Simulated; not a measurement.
**Cl₂: geometry and frequencies at several levels, part 1 of 2**

Wanted for Cl₂: geometry and frequencies at several levels.

Program: an electronic-structure code. Level of theory: the levels named in each step. These are calculated values, not measurements.

**The experiment to reproduce.**

Molecular chlorine, $\mathrm{Cl_2}$: measured properties

Chlorine is a diatomic gas under ordinary conditions. The values below are compiled ones from reference works and describe the gaseous molecule.

Spectroscopy gives an equilibrium bond length of $0.1989\ \mathrm{nm}$ [7]. Another compilation has $1.99\ \text{Å}$ [2], and an old value from band spectra is $1.98\ \text{Å}$ [8]. The harmonic constant of the stretching vibration is listed as $559.7\ \mathrm{cm^{-1}}$ [2]. An older spectroscopic value of $564.9\ \mathrm{cm^{-1}}$ [7] is doubtful, since it lies above the usual harmonic constant of about $560\ \mathrm{cm^{-1}}$, and the observed fundamental is lower still.

The spectroscopic dissociation energy $D_0$ is $2.481\ \mathrm{eV}$ [7]. The bond dissociation energy at $298\ \mathrm{K}$, from thermochemical data, is $58.2\ \mathrm{kcal/mol}$ [5], or about $2.5\ \mathrm{eV}$; the same figure is also tabulated simply as the bond energy [6]. The value at $298\ \mathrm{K}$ is expected to exceed $D_0$ by about $0.04\ \mathrm{eV}$, because it includes the thermal enthalpy of the atoms and the molecule. A static calculation without spin-orbit coupling should give a well deeper than $D_0$ by roughly $0.1\ \mathrm{eV}$, about one third of it from zero-point energy and the rest from the spin-orbit lowering of the two free atoms.

The first ionization energy is given as $11.48 \pm 0.01\ \mathrm{eV}$ [1] and as $11.50\ \mathrm{eV}$ [2]. For the electron affinity there are two older values, $2.44\ \mathrm{eV}$ [13] and $2.5\ \mathrm{eV}$ [12]. Both are close to the accepted adiabatic affinity of about $2.4\ \mathrm{eV}$; the vertical affinity is much smaller, as the bond lengthens considerably in the anion.

The mean polarizability volume is $4.50\ \text{Å}^3$ from molar refraction [11]. Other compiled values are $4.6 \times 10^{-30}\ \mathrm{m^3}$ [10] and an older $46.1 \times 10^{-25}\ \mathrm{cm^3}$ [9], which agree with each other at about $4.6\ \text{Å}^3$.

The molar heat capacity of the gas at constant pressure is $34.13\ \mathrm{J\,K^{-1}\,mol^{-1}}$ at $288.15\ \mathrm{K}$ and $1\ \mathrm{atm}$ [4]. At constant volume it is $6.01\ \mathrm{cal\,K^{-1}\,mol^{-1}}$ at room temperature [3], slightly below the usual value of roughly $6.1$ in the same unit.

Sources

[1] a printed reference work, on ionization potentials of molecular species
[2] a printed reference work, on atomic polarizabilities and spectroscopic constants of diatomic molecules
[3] a printed reference work, on kinetic theory and specific heats of gases
[4] a printed reference work, on heat capacities of gases and energy equipartition
[5] a printed reference work, on bond dissociation energies of gaseous molecules
[6] a printed reference work, on lone pairs, electronegativity and diatomic bond energies
[7] a printed reference work, on molecular spectroscopy data for small molecules
[8] a printed reference work, on interatomic potentials and constants of diatomic molecules
[9] a printed reference work, on high-pressure gas chromatography with supercritical mobile phases
[10] a printed reference work, on induced dipole interactions and molecular polarizabilities
[11] a printed reference work, on dipole moments and polarizabilities of small molecules
[12] a printed reference work, on ionization and excitation processes in gas plasmas
[13] a printed reference work, on molecular dipole moments, polarizabilities and electron affinities

The values used for the comparison:

A printed reference work, textbook reports, for the gas of Cl2: rotational constant 0.2439 cm⁻¹.

How close the calculation comes is told below.

## Step 1: The structure to begin with

Bond lengths: Cl1–Cl2 2.017 Å.

Coordinates:

```xyz
2

Cl    0.0000    0.0000    0.0000
Cl    0.0000    0.0000    2.0166
```

## Step 2: A rough first relaxation, PBE-D4/def2-SVP

File input.yaml:

```yaml
crystal:
  periodic: [false, false, false]
  atoms:
    - { symbol: Cl, position_ang: [0.0, 0.0, 0.0] }
    - { symbol: Cl, position_ang: [0.0, 0.0, 2.01661] }
basis:
  gaussian: { orbitals: def2-SVP }
hamiltonian:
  xc: pbe
  dispersion: d4
relax:
  f_tol: 0.03
  max_steps: 200
```

Started as:

```console
$ dft run input.yaml --threads 1 --pin off --max-ram 2560MiB --backend cpu --events-out ev --progress --plain --runs-dir out
```

Standard output, shortened:

```text
Warning: RAYON_NUM_THREADS=1 ignored (pool sized by the plan → 1); use --threads N
[...]
Functional definition: PBE
[...]
390 factors; their error is unknown
[...]
mean field -25026.04612532 eV, -919.6902318421 hartree, gradient 3.9e-5 eV, S^2 0.000000; 0 other end points of the search recorded, 0 dependent functions left out
[...]
reference -25026.04614155 eV, -919.6902324388 hartree; 17, 17 occupied and 19, 19 virtual orbitals, 390 factors
relax step   1: F+E_penalty+E_count = -25026.07637913 eV  Δ(F+E_penalty+E_count) = +0.000e0 eV  max|allowed force component| = 6.257e-1 eV/Å  Δτ_max = 0.0000 Å  (20 SCF iters, accepted)
[...]
relax step   2: F+E_penalty+E_count = -25026.08746030 eV  Δ(F+E_penalty+E_count) = -1.108e-2 eV  max|allowed force component| = 6.620e-2 eV/Å  Δτ_max = 0.0164 Å  (20 SCF iters, accepted)
[...]
relax step   3: F+E_penalty+E_count = -25026.08759940 eV  Δ(F+E_penalty+E_count) = -1.391e-4 eV  max|allowed force component| = 4.201e-3 eV/Å  Δτ_max = 0.0020 Å  (21 SCF iters, accepted)
390 factors; their error is unknown
[...]
mean field -25026.05739575 eV, -919.6906460229 hartree, gradient 6.8e-6 eV, S^2 0.000000; 1 other end points of the search recorded, 0 dependent functions left out
[...]
reference -25026.05741210 eV, -919.6906466236 hartree; 17, 17 occupied and 19, 19 virtual orbitals, 390 factors
Total energy: -25026.08761574 eV, -919.6917565871 hartree
Atom 0 at     0.000000     0.000000    -0.018344 Å, force     0.000000     0.000000    -0.004201 eV/Å
Atom 1 at    -0.000000    -0.000000     2.034954 Å, force    -0.000000    -0.000000     0.004201 eV/Å
Dipole moment:    -0.000000     0.000000    -0.000000 e Å
```

Run time: 2.3 s. Hardware: 1 thread of Arm Neoverse N1, shared host; peak memory 0.077 GiB.

The steps of the relaxation:

```csv
step,energy from step 1 (eV),largest force component (eV/Å)
1,0.0000,0.6257
2,-0.0111,0.0662
3,-0.0112,0.0042
```

Step 1 is the start.

Before: Bond lengths: Cl1–Cl2 2.017 Å.

After: Bond lengths: Cl1–Cl2 2.053 Å.

## Step 3: Relaxation, HF/STO-3G

File input.yaml:

```yaml
crystal:
  periodic: [false, false, false]
  atoms:
    - { symbol: Cl, position_ang: [0.0, 0.0, -0.01834404] }
    - { symbol: Cl, position_ang: [0.0, 0.0, 2.03495404] }
basis:
  gaussian: { orbitals: STO-3G }
hamiltonian:
  xc: hf
relax:
  f_tol: 0.002
  max_steps: 150
```

Started as:

```console
$ dft run input.yaml --threads 1 --pin off --max-ram 2560MiB --backend cpu --events-out ev --progress --plain --runs-dir out
```

Standard output, shortened:

```text
Warning: RAYON_NUM_THREADS=1 ignored (pool sized by the plan → 1); use --threads N
[...]
Functional definition: HF
[...]
216 factors; integrals over basis functions are off by at most 2.5e-6 eV
[...]
mean field -24738.28286692 eV, -909.1151271488 hartree, gradient 1.4e-6 eV, S^2 0.000000; 0 other end points of the search recorded, 0 dependent functions left out
[...]
reference -24738.28286692 eV, -909.1151271488 hartree; 17, 17 occupied and 1, 1 virtual orbitals, 216 factors
relax step   1: F+E_penalty+E_count = -24738.28286692 eV  Δ(F+E_penalty+E_count) = +0.000e0 eV  max|allowed force component| = 2.989e-1 eV/Å  Δτ_max = 0.0000 Å  (18 SCF iters, accepted)
[...]
relax step   3: F+E_penalty+E_count = -24738.28426559 eV  Δ(F+E_penalty+E_count) = -6.987e-4 eV  max|allowed force component| = 7.778e-3 eV/Å  Δτ_max = 0.0032 Å  (14 SCF iters, accepted)
[...]
relax step   4: F+E_penalty+E_count = -24738.28426657 eV  Δ(F+E_penalty+E_count) = -9.747e-7 eV  max|allowed force component| = 2.234e-5 eV/Å  Δτ_max = 0.0001 Å  (13 SCF iters, accepted)
216 factors; integrals over basis functions are off by at most 2.4e-6 eV
[...]
mean field -24738.28426657 eV, -909.1151785849 hartree, gradient 2.7e-5 eV, S^2 0.000000; 1 other end points of the search recorded, 0 dependent functions left out
[...]
reference -24738.28426657 eV, -909.1151785849 hartree; 17, 17 occupied and 1, 1 virtual orbitals, 216 factors
Total energy: -24738.28426657 eV, -909.1151785849 hartree
Atom 0 at    -0.000000     0.000000    -0.023059 Å, force    -0.000000    -0.000000     0.000022 eV/Å
Atom 1 at     0.000000    -0.000000     2.039669 Å, force     0.000000     0.000000    -0.000022 eV/Å
Dipole moment:    -0.000000    -0.000000     0.000000 e Å
```

Wall time 0.72 s (1 thread of Arm Neoverse N1, shared host); peak memory 0.064 GiB.

Step by step:

| step | energy from step 1 (eV) | largest force component (eV/Å) |
| --- | --- | --- |
| 1 | 0.0000 | 0.2989 |
| 2 | -0.0007 | 0.2065 |
| 3 | -0.0014 | 0.0078 |
| 4 | -0.0014 | 0.0000 |

Step 1 is the start.

Before: Bond lengths: Cl1–Cl2 2.053 Å.

After: Bond lengths: Cl1–Cl2 2.063 Å.

## Step 4: Frequencies, HF/STO-3G

File input.yaml:

```yaml
crystal:
  periodic: [false, false, false]
  atoms:
    - { symbol: Cl, position_ang: [0.0, 0.0, -0.02305911] }
    - { symbol: Cl, position_ang: [0.0, 0.0, 2.03966911] }
basis:
  gaussian: { orbitals: STO-3G }
hamiltonian:
  xc: hf
phonons: {}
```

Started as:

```console
$ dft run input.yaml --threads 1 --pin off --max-ram 2560MiB --backend cpu --events-out ev --progress --plain --runs-dir out
```

Standard output, shortened:

```text
Warning: RAYON_NUM_THREADS=1 ignored (pool sized by the plan → 1); use --threads N
[...]
[... 1 set-up line as earlier in the session ...]
[...]
216 factors; integrals over basis functions are off by at most 2.4e-6 eV
[...]
mean field -24738.28426657 eV, -909.1151785849 hartree, gradient 1.4e-6 eV, S^2 0.000000; 0 other end points of the search recorded, 0 dependent functions left out
[...]
reference -24738.28426657 eV, -909.1151785849 hartree; 17, 17 occupied and 1, 1 virtual orbitals, 216 factors
[...]
216 factors; integrals over basis functions are off by at most 2.4e-6 eV
[...]
mean field -24738.28426657 eV, -909.1151785849 hartree, gradient 8.8e-7 eV, S^2 0.000000; 0 other end points of the search recorded, 0 dependent functions left out
[...]
reference -24738.28426657 eV, -909.1151785849 hartree; 17, 17 occupied and 1, 1 virtual orbitals, 216 factors
[...]
216 factors; integrals over basis functions are off by at most 2.4e-6 eV
[...]
216 factors; integrals over basis functions are off by at most 2.4e-6 eV
mean field -24738.28416921 eV, -909.1151750073 hartree, gradient 8.8e-7 eV, S^2 0.000000; 0 other end points of the search recorded, 0 dependent functions left out
[...]
reference -24738.28416921 eV, -909.1151750073 hartree; 17, 17 occupied and 1, 1 virtual orbitals, 216 factors
[...]
216 factors; integrals over basis functions are off by at most 2.4e-6 eV
mean field -24738.28416980 eV, -909.1151750287 hartree, gradient 8.9e-7 eV, S^2 0.000000; 0 other end points of the search recorded, 0 dependent functions left out
[...]
reference -24738.28416980 eV, -909.1151750287 hartree; 17, 17 occupied and 1, 1 virtual orbitals, 216 factors
Total energy: -24738.28426657 eV, -909.1151785849 hartree
Atom 0 at     0.000000     0.000000    -0.023059 Å, force     0.000000     0.000000     0.000023 eV/Å
Atom 1 at     0.000000     0.000000     2.039669 Å, force    -0.000000    -0.000000    -0.000023 eV/Å
Dipole moment:     0.000000    -0.000000     0.000000 e Å
Vibrations: 690.29 cm⁻¹, zero-point energy 0.042793 eV
```

Wall time 0.91 s (1 thread of Arm Neoverse N1, shared host); peak memory 0.063 GiB.

Harmonic frequencies (cm⁻¹; negative: imaginary): 690.

## Step 5: Relaxation, HF/6-31G*

File input.yaml:

```yaml
crystal:
  periodic: [false, false, false]
  atoms:
    - { symbol: Cl, position_ang: [0.0, 0.0, -0.01834404] }
    - { symbol: Cl, position_ang: [0.0, 0.0, 2.03495404] }
basis:
  gaussian: { orbitals: "6-31G*" }
hamiltonian:
  xc: hf
relax:
  f_tol: 0.002
  max_steps: 150
```

Started as:

```console
$ dft run input.yaml --threads 1 --pin off --max-ram 2560MiB --backend cpu --events-out ev --progress --plain --runs-dir out
```

Standard output, shortened:

```text
Warning: RAYON_NUM_THREADS=1 ignored (pool sized by the plan → 1); use --threads N
[...]
[... 1 set-up line as earlier in the session ...]
[...]
375 factors; integrals over basis functions are off by at most 2.4e-4 eV
[...]
mean field -25004.84973447 eV, -918.9112788460 hartree, gradient 2.7e-5 eV, S^2 0.000000; 0 other end points of the search recorded, 0 dependent functions left out
[...]
reference -25004.84973447 eV, -918.9112788460 hartree; 17, 17 occupied and 21, 21 virtual orbitals, 375 factors
relax step   1: F+E_penalty+E_count = -25004.84973447 eV  Δ(F+E_penalty+E_count) = +0.000e0 eV  max|allowed force component| = 1.249e0 eV/Å  Δτ_max = 0.0000 Å  (28 SCF iters, accepted)
[...]
relax step   4: F+E_penalty+E_count = -25004.89157589 eV  Δ(F+E_penalty+E_count) = -9.431e-7 eV  max|allowed force component| = 5.173e-3 eV/Å  Δτ_max = 0.0003 Å  (16 SCF iters, accepted)
[...]
relax step   5: F+E_penalty+E_count = -25004.89157647 eV  Δ(F+E_penalty+E_count) = -5.811e-7 eV  max|allowed force component| = 9.648e-6 eV/Å  Δτ_max = 0.0001 Å  (16 SCF iters, accepted)
375 factors; integrals over basis functions are off by at most 3.3e-4 eV
mean field -25004.89157647 eV, -918.9128165109 hartree, gradient 2.5e-5 eV, S^2 0.000000; 1 other end points of the search recorded, 0 dependent functions left out
[...]
reference -25004.89157647 eV, -918.9128165109 hartree; 17, 17 occupied and 21, 21 virtual orbitals, 375 factors
Total energy: -25004.89157647 eV, -918.9128165109 hartree
Atom 0 at    -0.000000    -0.000000     0.013394 Å, force    -0.000000    -0.000000    -0.000010 eV/Å
Atom 1 at     0.000000     0.000000     2.003216 Å, force     0.000000     0.000000     0.000010 eV/Å
Dipole moment:    -0.000000    -0.000000     0.000000 e Å
```

It took 2.8 s on 1 thread of Arm Neoverse N1, shared host; peak memory 0.075 GiB.

Relaxation path:

```csv
step,E - E(step 1) (eV),largest force component (eV/Å)
1,0.0000,1.2488
2,-0.0416,0.0958
3,-0.0418,0.0084
4,-0.0418,0.0052
5,-0.0418,0.0000
```

Step 1 is the start.

Before: Bond lengths: Cl1–Cl2 2.053 Å.

After: Bond lengths: Cl1–Cl2 1.990 Å.

## Step 6: Frequencies, HF/6-31G*

File input.yaml:

```yaml
crystal:
  periodic: [false, false, false]
  atoms:
    - { symbol: Cl, position_ang: [0.0, 0.0, 0.01339431] }
    - { symbol: Cl, position_ang: [0.0, 0.0, 2.00321569] }
basis:
  gaussian: { orbitals: "6-31G*" }
hamiltonian:
  xc: hf
phonons: {}
```

Started as:

```console
$ dft run input.yaml --threads 1 --pin off --max-ram 2560MiB --backend cpu --events-out ev --progress --plain --runs-dir out
```

Standard output, shortened:

```text
Warning: RAYON_NUM_THREADS=1 ignored (pool sized by the plan → 1); use --threads N
[...]
[... 1 set-up line as earlier in the session ...]
[...]
377 factors; integrals over basis functions are off by at most 1.7e-4 eV
[...]
mean field -25004.89157822 eV, -918.9128165755 hartree, gradient 3.2e-5 eV, S^2 0.000000; 0 other end points of the search recorded, 0 dependent functions left out
[...]
reference -25004.89157822 eV, -918.9128165755 hartree; 17, 17 occupied and 21, 21 virtual orbitals, 377 factors
[...]
377 factors; integrals over basis functions are off by at most 1.7e-4 eV
[...]
mean field -25004.89157822 eV, -918.9128165755 hartree, gradient 6.7e-7 eV, S^2 0.000000; 0 other end points of the search recorded, 0 dependent functions left out
[...]
reference -25004.89157822 eV, -918.9128165755 hartree; 17, 17 occupied and 21, 21 virtual orbitals, 377 factors
[...]
377 factors; integrals over basis functions are off by at most 1.7e-4 eV
[...]
377 factors; integrals over basis functions are off by at most 1.7e-4 eV
mean field -25004.89150570 eV, -918.9128139101 hartree, gradient 4.1e-7 eV, S^2 0.000000; 0 other end points of the search recorded, 0 dependent functions left out
[...]
reference -25004.89150570 eV, -918.9128139101 hartree; 17, 17 occupied and 21, 21 virtual orbitals, 377 factors
[...]
377 factors; integrals over basis functions are off by at most 1.7e-4 eV
mean field -25004.89150628 eV, -918.9128139315 hartree, gradient 2.5e-6 eV, S^2 0.000000; 0 other end points of the search recorded, 0 dependent functions left out
[...]
reference -25004.89150628 eV, -918.9128139315 hartree; 17, 17 occupied and 21, 21 virtual orbitals, 377 factors
Total energy: -25004.89157822 eV, -918.9128165755 hartree
Atom 0 at     0.000000     0.000000     0.013394 Å, force    -0.000000    -0.000000     0.000001 eV/Å
Atom 1 at     0.000000     0.000000     2.003216 Å, force     0.000000    -0.000000    -0.000001 eV/Å
Dipole moment:    -0.000000    -0.000000     0.000000 e Å
Vibrations: 595.52 cm⁻¹, zero-point energy 0.036918 eV
```

Run time: 3 s. Hardware: 1 thread of Arm Neoverse N1, shared host; peak memory 0.074 GiB.

Harmonic frequencies (cm⁻¹; negative: imaginary): 596.

## Step 7: Relaxation, LDA/def2-SVP

File input.yaml:

```yaml
crystal:
  periodic: [false, false, false]
  atoms:
    - { symbol: Cl, position_ang: [0.0, 0.0, -0.01834404] }
    - { symbol: Cl, position_ang: [0.0, 0.0, 2.03495404] }
basis:
  gaussian: { orbitals: def2-SVP }
hamiltonian:
  xc: lda
relax:
  f_tol: 0.002
  max_steps: 150
```

Started as:

```console
$ dft run input.yaml --threads 1 --pin off --max-ram 2560MiB --backend cpu --events-out ev --progress --plain --runs-dir out
```

Standard output, shortened:

```text
Warning: RAYON_NUM_THREADS=1 ignored (pool sized by the plan → 1); use --threads N
[...]
Functional definition: SPW92
[...]
390 factors; their error is unknown
[...]
mean field -24955.11520988 eV, -917.0835687786 hartree, gradient 3.9e-5 eV, S^2 0.000000; 0 other end points of the search recorded, 0 dependent functions left out
[...]
reference -24955.11522518 eV, -917.0835693406 hartree; 17, 17 occupied and 19, 19 virtual orbitals, 390 factors
relax step   1: F+E_penalty+E_count = -24955.11520988 eV  Δ(F+E_penalty+E_count) = +0.000e0 eV  max|allowed force component| = 4.719e-1 eV/Å  Δτ_max = 0.0000 Å  (20 SCF iters, accepted)
[...]
relax step   3: F+E_penalty+E_count = -24955.12221371 eV  Δ(F+E_penalty+E_count) = -1.033e-4 eV  max|allowed force component| = 4.754e-3 eV/Å  Δτ_max = 0.0019 Å  (21 SCF iters, accepted)
[...]
relax step   4: F+E_penalty+E_count = -24955.12221436 eV  Δ(F+E_penalty+E_count) = -6.446e-7 eV  max|allowed force component| = 2.768e-4 eV/Å  Δτ_max = 0.0001 Å  (16 SCF iters, accepted)
390 factors; their error is unknown
[...]
mean field -24955.12221436 eV, -917.0838261883 hartree, gradient 2.9e-6 eV, S^2 0.000000; 1 other end points of the search recorded, 0 dependent functions left out
[...]
reference -24955.12222957 eV, -917.0838267473 hartree; 17, 17 occupied and 19, 19 virtual orbitals, 390 factors
Total energy: -24955.12222957 eV, -917.0838267473 hartree
Atom 0 at    -0.000000     0.000000    -0.003852 Å, force     0.000000    -0.000000     0.000277 eV/Å
Atom 1 at     0.000000    -0.000000     2.020462 Å, force    -0.000000     0.000000    -0.000277 eV/Å
Dipole moment:     0.000000     0.000000     0.000000 e Å
```

It took 1.9 s on 1 thread of Arm Neoverse N1, shared host; peak memory 0.075 GiB.

Step by step:

```
step  E - E(step 1) (eV)  largest force component (eV/Å)
   1              0.0000                          0.4719
   2             -0.0069                          0.0599
   3             -0.0070                          0.0048
   4             -0.0070                          0.0003
```

Step 1 is the start.

Before: Bond lengths: Cl1–Cl2 2.053 Å.

After: Bond lengths: Cl1–Cl2 2.024 Å.

## Step 8: Frequencies, LDA/def2-SVP

File input.yaml:

```yaml
crystal:
  periodic: [false, false, false]
  atoms:
    - { symbol: Cl, position_ang: [0.0, 0.0, -0.00385186] }
    - { symbol: Cl, position_ang: [0.0, 0.0, 2.02046186] }
basis:
  gaussian: { orbitals: def2-SVP }
hamiltonian:
  xc: lda
phonons: {}
```

Started as:

```console
$ dft run input.yaml --threads 1 --pin off --max-ram 2560MiB --backend cpu --events-out ev --progress --plain --runs-dir out
```

Standard output, shortened:

```text
Warning: RAYON_NUM_THREADS=1 ignored (pool sized by the plan → 1); use --threads N
[...]
[... 1 set-up line as earlier in the session ...]
[...]
390 factors; their error is unknown
[...]
mean field -24955.12221436 eV, -917.0838261883 hartree, gradient 3.3e-5 eV, S^2 0.000000; 0 other end points of the search recorded, 0 dependent functions left out
[...]
reference -24955.12222957 eV, -917.0838267473 hartree; 17, 17 occupied and 19, 19 virtual orbitals, 390 factors
[...]
390 factors; their error is unknown
[...]
mean field -24955.12221436 eV, -917.0838261883 hartree, gradient 8.5e-7 eV, S^2 0.000000; 0 other end points of the search recorded, 0 dependent functions left out
[...]
reference -24955.12222957 eV, -917.0838267472 hartree; 17, 17 occupied and 19, 19 virtual orbitals, 390 factors
[...]
390 factors; their error is unknown
[...]
reference -24955.12222957 eV, -917.0838267472 hartree; 17, 17 occupied and 19, 19 virtual orbitals, 390 factors
[...]
390 factors; their error is unknown
mean field -24955.12216029 eV, -917.0838242013 hartree, gradient 8.3e-7 eV, S^2 0.000000; 0 other end points of the search recorded, 0 dependent functions left out
[...]
reference -24955.12217549 eV, -917.0838247600 hartree; 17, 17 occupied and 19, 19 virtual orbitals, 390 factors
[...]
390 factors; their error is unknown
mean field -24955.12215935 eV, -917.0838241668 hartree, gradient 2.8e-6 eV, S^2 0.000000; 0 other end points of the search recorded, 0 dependent functions left out
[...]
reference -24955.12217457 eV, -917.0838247260 hartree; 17, 17 occupied and 19, 19 virtual orbitals, 390 factors
Total energy: -24955.12222957 eV, -917.0838267473 hartree
Atom 0 at     0.000000     0.000000    -0.003852 Å, force     0.000000    -0.000000     0.000279 eV/Å
Atom 1 at     0.000000     0.000000     2.020462 Å, force    -0.000000     0.000000    -0.000279 eV/Å
Dipole moment:    -0.000000     0.000000     0.000000 e Å
Vibrations: 517.44 cm⁻¹, zero-point energy 0.032077 eV
```

Run time: 2.2 s. Hardware: 1 thread of Arm Neoverse N1, shared host; peak memory 0.073 GiB.

Harmonic frequencies (cm⁻¹; negative: imaginary): 517.

(Continued in part 2 of 2.)
